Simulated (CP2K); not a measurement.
# A workflow on C2H2O2 (glyoxal)

Wanted: energy and gradient (HF/def2-TZVP), then energy and forces (HF/def2-TZVP), then energy and forces (HF/def2-TZVP), then energy and gradient (HF/def2-TZVP), then energy and forces (HF/def2-TZVP) of C2H2O2 (glyoxal). 

The results are computed with CP2K 2026.2.

**What is known from experiment.**

The structural and thermochemical values given here for gaseous glyoxal are compiled in reference works.

Electron diffraction combined with ultraviolet spectroscopic data gives $r_g$ bond lengths of $1.526 \pm 0.003$ Å for C–C, $1.212 \pm 0.002$ Å for C=O and $1.132 \pm 0.008$ Å for C–H [1]. The accompanying angles are $121.2 \pm 0.2^\circ$ for C–C=O and $112.2 \pm 1.7^\circ$ for H–C–C [1].

Ultraviolet spectroscopy gives a C–H length $r_0$ of $1.109 \pm 0.008$ Å in the ground state $X\,^1A_g$ and $1.115 \pm 0.01$ Å in the excited state $A\,^1A_u$ [1]. The two states thus agree within their uncertainties. The ground-state $r_0$ is 0.023 Å shorter than $r_g$, and the different definitions probably account for much of this: $r_g$ is a thermal average of the internuclear distance, whereas $r_0$ is an effective length derived from ground-state rotational constants. Anharmonic stretching makes the C–H $r_g$ longer than the equilibrium distance by roughly 0.02 Å.

The standard enthalpy of formation of the gas from the elements is $-212$ kJ/mol [2]. A comparison with electronic energies requires thermal terms and the zero-point energy, which is roughly 90 kJ/mol for the molecule and is partly offset by that of the elements.

Sources

[1] a printed reference work, on structures of free polyatomic molecules
[2] a printed reference work, on standard thermodynamic properties of inorganic and organic substances

This is context; the session makes no direct comparison.

## Step 1: Starting point

C2H2O2: 6 atoms, total charge 0, spin state singlet. SMILES: `O=CC=O`. The coordinates come from a GFN2-xTB relaxation. This is one conformer, not always the lowest.

Bond lengths: O1–C2 1.197 Å, C2–C3 1.517 Å, C3–O4 1.197 Å, C2–H5 1.104 Å, C3–H6 1.104 Å. Angles: O1–C2–C3 123.1°, C2–C3–O4 123.1°, O1–C2–H5 123.2°, C3–C2–H5 113.6°, C2–C3–H6 113.7°, O4–C3–H6 123.2°.

## Step 2: Energy and forces at HF/def2-TZVP (fft library FFTW3) (run 1)

Contents of qs.inp:

```
&GLOBAL
   PROJECT qs
   RUN_TYPE ENERGY_FORCE
   PRINT_LEVEL MEDIUM
   PREFERRED_FFT_LIBRARY FFTW3
&END GLOBAL
&FORCE_EVAL
   METHOD QS
   &DFT
      BASIS_SET_FILE_NAME ./def2_tzvp.basis
      POTENTIAL_FILE_NAME POTENTIAL
      ! Quickstep
      &QS
         METHOD GAPW
         EPS_DEFAULT 1.0E-10
      &END QS
      ! plane-wave cutoff in Ry
      &MGRID
         CUTOFF 280
         REL_CUTOFF 50
         NGRIDS 4
      &END MGRID
      ! cluster boundary conditions
      &POISSON
         PERIODIC NONE
         POISSON_SOLVER MULTIPOLE
      &END POISSON
      &SCF
         SCF_GUESS ATOMIC
         EPS_SCF 1.0E-06
         MAX_SCF 150
         ADDED_MOS 3
         &DIAGONALIZATION
            ALGORITHM STANDARD
         &END DIAGONALIZATION
         &MIXING
            METHOD DIRECT_P_MIXING
            ALPHA 0.4
         &END MIXING
      &END SCF
      &XC
         &XC_FUNCTIONAL NONE
         &END XC_FUNCTIONAL
         &HF
            FRACTION 1
            &SCREENING
               EPS_SCHWARZ 1.0E-09
            &END SCREENING
            &MEMORY
               MAX_MEMORY 1050
            &END MEMORY
         &END HF
      &END XC
      ! extra output
      &PRINT
         &MOMENTS
            PERIODIC F
            REFERENCE COM
            MAX_MOMENT 1
         &END MOMENTS
         &MO ON
            ENERGIES T
            OCCUPATION_NUMBERS T
            NDIGITS 6
            &EACH
               QS_SCF 0
            &END EACH
            ADD_LAST NUMERIC
         &END MO
         &HIRSHFELD OFF
         &END HIRSHFELD
      &END PRINT
   &END DFT
   ! atoms, cell and kinds
   &SUBSYS
      &CELL
         ABC 9.3 9.8 9.5
         PERIODIC NONE
      &END CELL
      &COORD
         O      5.797585     4.604330     3.484965
         C      5.161515     5.217230     4.292685
         C      4.112255     4.576360     5.181605
         O      3.502415     5.181920     6.015035
         H      5.283725     6.301500     4.463095
         H      3.966335     3.498500     4.990095
      &END COORD
      &KIND O
         BASIS_SET def2-TZVP
         POTENTIAL ALL
      &END KIND
      &KIND C
         BASIS_SET def2-TZVP
         POTENTIAL ALL
      &END KIND
      &KIND H
         BASIS_SET def2-TZVP
         POTENTIAL ALL
      &END KIND
   &END SUBSYS
   &PRINT
      &FORCES ON
      &END FORCES
   &END PRINT
&END FORCE_EVAL
```

On the command line:

```bash
$ OMP_NUM_THREADS=1 cp2k.psmp qs.inp > qs.out
```

The program printed:

```text
CP2K| version string:                                       CP2K version 2026.2
[...]
 GLOBAL| Method name                                                        CP2K
[...]
 GLOBAL| Run type                                                   ENERGY_FORCE
[...]
 DFT| Spin restricted Kohn-Sham (RKS) calculation                            RKS
 DFT| Multiplicity                                                             1
[...]
 DFT| Charge                                                                   0
[...]
 QS| Method:                                                                GAPW
[...]
 QS| Density cutoff [a.u.]:                                                140.0
[...]
 QS| Relative density cutoff [a.u.]:                                        25.0
[...]
                             - Atoms:                                          6
[...]
                             - Spherical basis functions:                    136
[...]
 Number of electrons:                                                         30
[...]
     1 P_Mix/Diag. 0.40E+00    9.8     0.23897857      -227.6052670002 -2.28E+02
[...]
    14 DIIS/Diag.  0.28E-05    0.9     0.00000070      -226.6859930336 -1.64E-10
  *** SCF run converged in    14 steps ***
[...]
  Overlap energy of the core charge distribution:               0.00000653455001
  Self energy of the core charge distribution:               -206.86668161157829
  Core Hamiltonian energy:                                    -26.91116934843513
  Hartree energy:                                              61.62917312146788
  Exchange-correlation energy:                                  0.00000000000000
  Hartree-Fock Exchange energy:                               -27.51755047573648
[...]
 ENERGY| Total FORCE_EVAL ( QS ) energy [hartree]           -226.685993033557025
 FORCES| Atomic forces [hartree/bohr]
 FORCES|   Atom     x               y               z               |f|
 FORCES|      1 -2.46364077E-02  1.61652127E-02  2.90634007E-02   4.13877753E-02
 FORCES|      2  2.02100287E-02  2.61950724E-03 -1.93789074E-02   2.81220399E-02
 FORCES|      3 -1.97811578E-02 -2.80796625E-03  2.05350953E-02   2.86508118E-02
 FORCES|      4  2.37763096E-02 -1.60044938E-02 -3.03815179E-02   4.17671325E-02
 FORCES|      5  1.05547219E-03 -8.07802317E-03 -3.05347230E-03   8.70012488E-03
 FORCES|      6 -5.96095834E-04  8.04455099E-03  3.27993287E-03   8.70793262E-03
 FORCES| Sum     2.81491573E-05 -6.12122948E-05  6.45312826E-05
 FORCES| Total atomic force                                       9.32931215E-05
[...]
```

Run time: 57 s. Hardware: 1 thread of AMD EPYC 7B13 (Zen 3), shared host; peak memory 0.69 GiB.

## Step 3: Energy and gradient at HF/def2-TZVP (fft library FFTW3, fftw plan MEASURE) (run 2)

Contents of calc.inp:

```
&GLOBAL
 PROJECT_NAME calc
 RUN_TYPE ENERGY_FORCE
 PRINT_LEVEL MEDIUM
 PREFERRED_FFT_LIBRARY FFTW3
 FFTW_PLAN_TYPE MEASURE
&END GLOBAL

&FORCE_EVAL
 METHOD QUICKSTEP
 &DFT
  BASIS_SET_FILE_NAME ./def2_tzvp.basis
  POTENTIAL_FILE_NAME POTENTIAL
  &QS
   METHOD GAPW
   EPS_DEFAULT 1.0E-10
  &END QS
  &MGRID
   CUTOFF 280
   REL_CUTOFF 50
   NGRIDS 4
  &END MGRID
  &POISSON
   PERIODIC NONE
   POISSON_SOLVER MULTIPOLE
  &END POISSON
  # SCF settings
  &SCF
   SCF_GUESS ATOMIC
   EPS_SCF 1.0E-06
   MAX_SCF 150
   ADDED_MOS 3
   &DIAGONALIZATION
    ALGORITHM STANDARD
   &END DIAGONALIZATION
   &MIXING
    METHOD DIRECT_P_MIXING
    ALPHA 0.4
   &END MIXING
  &END SCF
  &XC
   &XC_FUNCTIONAL NONE
   &END XC_FUNCTIONAL
   &HF
    FRACTION 1
    &SCREENING
     EPS_SCHWARZ 1.0E-09
    &END SCREENING
    &MEMORY
     MAX_MEMORY 1050
    &END MEMORY
   &END HF
  &END XC
  &PRINT
   &MOMENTS
    PERIODIC F
    REFERENCE COM
    MAX_MOMENT 1
   &END MOMENTS
   &MO ON
    ENERGIES T
    OCCUPATION_NUMBERS T
    NDIGITS 6
    &EACH
     QS_SCF 0
    &END EACH
    ADD_LAST NUMERIC
   &END MO
   &HIRSHFELD OFF
   &END HIRSHFELD
  &END PRINT
 &END DFT
 # atoms, cell and kinds
 &SUBSYS
  # vacuum box
  &CELL
   ABC 9.3 9.8 9.5
   PERIODIC NONE
  &END CELL
  &COORD
   O      5.797585     4.604330     3.484965
   C      5.161515     5.217230     4.292685
   C      4.112255     4.576360     5.181605
   O      3.502415     5.181920     6.015035
   H      5.283725     6.301500     4.463095
   H      3.966335     3.498500     4.990095
  &END COORD
  &KIND O
   BASIS_SET def2-TZVP
   POTENTIAL ALL
  &END KIND
  &KIND C
   BASIS_SET def2-TZVP
   POTENTIAL ALL
  &END KIND
  &KIND H
   BASIS_SET def2-TZVP
   POTENTIAL ALL
  &END KIND
 &END SUBSYS
 # extra output
 &PRINT
  &FORCES ON
  &END FORCES
 &END PRINT
&END FORCE_EVAL
```

On the command line:

```bash
$ OMP_NUM_THREADS=1 cp2k.psmp calc.inp > calc.out
```

The program printed:

```text
CP2K| version string:                                       CP2K version 2026.2
[...]
 GLOBAL| Method name                                                        CP2K
[...]
 GLOBAL| Run type                                                   ENERGY_FORCE
[...]
 DFT| Spin restricted Kohn-Sham (RKS) calculation                            RKS
 DFT| Multiplicity                                                             1
[...]
 DFT| Charge                                                                   0
[...]
 QS| Method:                                                                GAPW
[...]
 QS| Density cutoff [a.u.]:                                                140.0
[...]
 QS| Relative density cutoff [a.u.]:                                        25.0
[...]
                             - Atoms:                                          6
[...]
                             - Spherical basis functions:                    136
[...]
 Number of electrons:                                                         30
[...]
     1 P_Mix/Diag. 0.40E+00    9.9     0.23897857      -227.6052670002 -2.28E+02
[...]
    14 DIIS/Diag.  0.28E-05    0.8     0.00000070      -226.6859930336 -1.65E-10
  *** SCF run converged in    14 steps ***
[...]
  Overlap energy of the core charge distribution:               0.00000653455001
  Self energy of the core charge distribution:               -206.86668161157829
  Core Hamiltonian energy:                                    -26.91116934843441
  Hartree energy:                                              61.62917312146688
  Exchange-correlation energy:                                  0.00000000000000
  Hartree-Fock Exchange energy:                               -27.51755047573666
[...]
 ENERGY| Total FORCE_EVAL ( QS ) energy [hartree]           -226.685993033557310
 FORCES| Atomic forces [hartree/bohr]
 FORCES|   Atom     x               y               z               |f|
 FORCES|      1 -2.46364077E-02  1.61652127E-02  2.90634007E-02   4.13877753E-02
 FORCES|      2  2.02100287E-02  2.61950724E-03 -1.93789074E-02   2.81220399E-02
 FORCES|      3 -1.97811578E-02 -2.80796625E-03  2.05350953E-02   2.86508118E-02
 FORCES|      4  2.37763096E-02 -1.60044938E-02 -3.03815179E-02   4.17671325E-02
 FORCES|      5  1.05547219E-03 -8.07802317E-03 -3.05347230E-03   8.70012488E-03
 FORCES|      6 -5.96095834E-04  8.04455099E-03  3.27993287E-03   8.70793262E-03
 FORCES| Sum     2.81491574E-05 -6.12122949E-05  6.45312826E-05
 FORCES| Total atomic force                                       9.32931216E-05
[...]
```

Wall time 59 s (1 thread of AMD EPYC 7B13 (Zen 3), shared host); peak memory 0.7 GiB.

Runs 3 to 4 aren't shown in full; the table further down has their settings and results.

## Step 4: Energy and forces at HF/def2-TZVP (pw grid NS-HALFSPACE) (run 5)

Contents of job.inp:

```
&GLOBAL
  PROJECT job
  RUN_TYPE ENERGY_FORCE
  PRINT_LEVEL MEDIUM
&END GLOBAL

&FORCE_EVAL
  METHOD Quickstep
  &DFT
    BASIS_SET_FILE_NAME ./def2_tzvp.basis
    POTENTIAL_FILE_NAME POTENTIAL
    CHARGE 0
    MULTIPLICITY 1
    # Quickstep
    &QS
      METHOD GAPW
      EPS_DEFAULT 1.0E-10
      PW_GRID NS-HALFSPACE
    &END QS
    &MGRID
      CUTOFF 280
      REL_CUTOFF 50
      NGRIDS 4
    &END MGRID
    &POISSON
      PERIODIC NONE
      POISSON_SOLVER MULTIPOLE
    &END POISSON
    &SCF
      SCF_GUESS ATOMIC
      EPS_SCF 1.0E-06
      MAX_SCF 150
      ADDED_MOS 3
      &DIAGONALIZATION
        ALGORITHM STANDARD
      &END DIAGONALIZATION
      &MIXING
        METHOD DIRECT_P_MIXING
        ALPHA 0.4
      &END MIXING
    &END SCF
    # functional
    &XC
      &XC_FUNCTIONAL NONE
      &END XC_FUNCTIONAL
      # exact exchange
      &HF
        FRACTION 1
        &SCREENING
          EPS_SCHWARZ 1.0E-09
          SCREEN_ON_INITIAL_P F
        &END SCREENING
        &INTERACTION_POTENTIAL
          POTENTIAL_TYPE COULOMB
        &END INTERACTION_POTENTIAL
        &MEMORY
          MAX_MEMORY 1050
        &END MEMORY
      &END HF
    &END XC
    # extra output
    &PRINT
      &MOMENTS
        PERIODIC F
        REFERENCE COM
        MAX_MOMENT 1
      &END MOMENTS
      &MO ON
        ENERGIES T
        OCCUPATION_NUMBERS T
        NDIGITS 6
        &EACH
          QS_SCF 0
        &END EACH
        ADD_LAST NUMERIC
      &END MO
      &HIRSHFELD OFF
      &END HIRSHFELD
    &END PRINT
  &END DFT
  &SUBSYS
    &CELL
      ABC [angstrom] 9.3 9.8 9.5
      PERIODIC NONE
    &END CELL
    &COORD
      O      5.797585     4.604330     3.484965
      C      5.161515     5.217230     4.292685
      C      4.112255     4.576360     5.181605
      O      3.502415     5.181920     6.015035
      H      5.283725     6.301500     4.463095
      H      3.966335     3.498500     4.990095
    &END COORD
    &KIND O
      BASIS_SET def2-TZVP
      POTENTIAL ALL
    &END KIND
    &KIND C
      BASIS_SET def2-TZVP
      POTENTIAL ALL
    &END KIND
    &KIND H
      BASIS_SET def2-TZVP
      POTENTIAL ALL
    &END KIND
  &END SUBSYS
  # extra output
  &PRINT
    &FORCES ON
    &END FORCES
  &END PRINT
&END FORCE_EVAL
```

On the command line:

```bash
$ OMP_NUM_THREADS=1 cp2k.psmp -i job.inp > job.out 2>&1
```

The program printed:

```text
CP2K| version string:                                       CP2K version 2026.2
[...]
 GLOBAL| Method name                                                        CP2K
[...]
 GLOBAL| Run type                                                   ENERGY_FORCE
[...]
 DFT| Spin restricted Kohn-Sham (RKS) calculation                            RKS
 DFT| Multiplicity                                                             1
[...]
 DFT| Charge                                                                   0
[...]
 QS| Method:                                                                GAPW
[...]
 QS| Density cutoff [a.u.]:                                                140.0
[...]
 QS| Relative density cutoff [a.u.]:                                        25.0
[...]
                             - Atoms:                                          6
[...]
                             - Spherical basis functions:                    136
[...]
 Number of electrons:                                                         30
[...]
     1 P_Mix/Diag. 0.40E+00   10.7     0.23899744      -227.6052632813 -2.28E+02
[...]
    14 DIIS/Diag.  0.28E-05    1.1     0.00000070      -226.6858396269 -1.66E-10
  *** SCF run converged in    14 steps ***
[...]
  Overlap energy of the core charge distribution:               0.00000653455001
  Self energy of the core charge distribution:               -206.86668161157829
  Core Hamiltonian energy:                                    -26.91118983922312
  Hartree energy:                                              61.62959077141382
  Exchange-correlation energy:                                  0.00000000000000
  Hartree-Fock Exchange energy:                               -27.51747734249386
[...]
 ENERGY| Total FORCE_EVAL ( QS ) energy [hartree]           -226.685839626888423
 FORCES| Atomic forces [hartree/bohr]
 FORCES|   Atom     x               y               z               |f|
 FORCES|      1 -2.45337839E-02  1.62879455E-02  2.89608331E-02   4.13029488E-02
 FORCES|      2  2.02479347E-02  2.71574904E-03 -1.94325623E-02   2.81953654E-02
 FORCES|      3 -1.98478131E-02 -2.90075043E-03  2.05284532E-02   2.87013489E-02
 FORCES|      4  2.36731514E-02 -1.60653462E-02 -3.02809983E-02   4.16587603E-02
 FORCES|      5  1.08823856E-03 -8.07411709E-03 -3.08575442E-03   8.71191771E-03
 FORCES|      6 -6.27972698E-04  8.03964203E-03  3.31145294E-03   8.71756355E-03
 FORCES| Sum    -2.44974953E-07  3.12283892E-06  1.42426471E-06
 FORCES| Total atomic force                                       3.44102682E-06
[...]
```

It took 63 s on 1 thread of AMD EPYC 7B13 (Zen 3), shared host; peak memory 0.77 GiB.

## Step 5: Overview of the runs

```csv
run,level,fftw plan,extended fft lengths,energy (Eh),dipole moment (D),HOMO energy (eV),LUMO energy (eV),wall time
1,HF/def2-TZVP (fft library FFTW3),–,–,-226.685993,0.08,-11.94,1.10,57 s
2,"HF/def2-TZVP (fft library FFTW3, fftw plan MEASURE)",MEASURE,–,-226.685993,0.08,-11.94,1.10,59 s
3,"HF/def2-TZVP (extended fft lengths yes, fft library FFTW3)",–,yes,-226.686002,0.08,-11.94,1.10,58 s
4,HF/def2-TZVP (fft library FFTSG),–,–,-226.685993,0.08,-11.94,1.10,62 s
5,HF/def2-TZVP (pw grid NS-HALFSPACE),–,–,-226.685840,0.08,-11.94,1.09,63 s
```

## Step 6: Outcome

| quantity | value |
| --- | --- |
| run 5, HF/def2-TZVP: total energy | -226.68584 Eh |
| run 5, HF/def2-TZVP: dipole moment | 0.08 D |
| run 5, HF/def2-TZVP: HOMO energy | -11.94 eV |
| run 5, HF/def2-TZVP: LUMO energy | 1.09 eV |
| run 5, HF/def2-TZVP: HOMO–LUMO gap | 13.03 eV |
| run 5, HF/def2-TZVP: largest force on an atom | 2.142 eV/Å |

What this shows: Over the runs the total energy spans 0.004 eV, nearly all of it from run 5, HF/def2-TZVP, which stands apart from the rest. All runs together took 5 min, the longest 63 s.
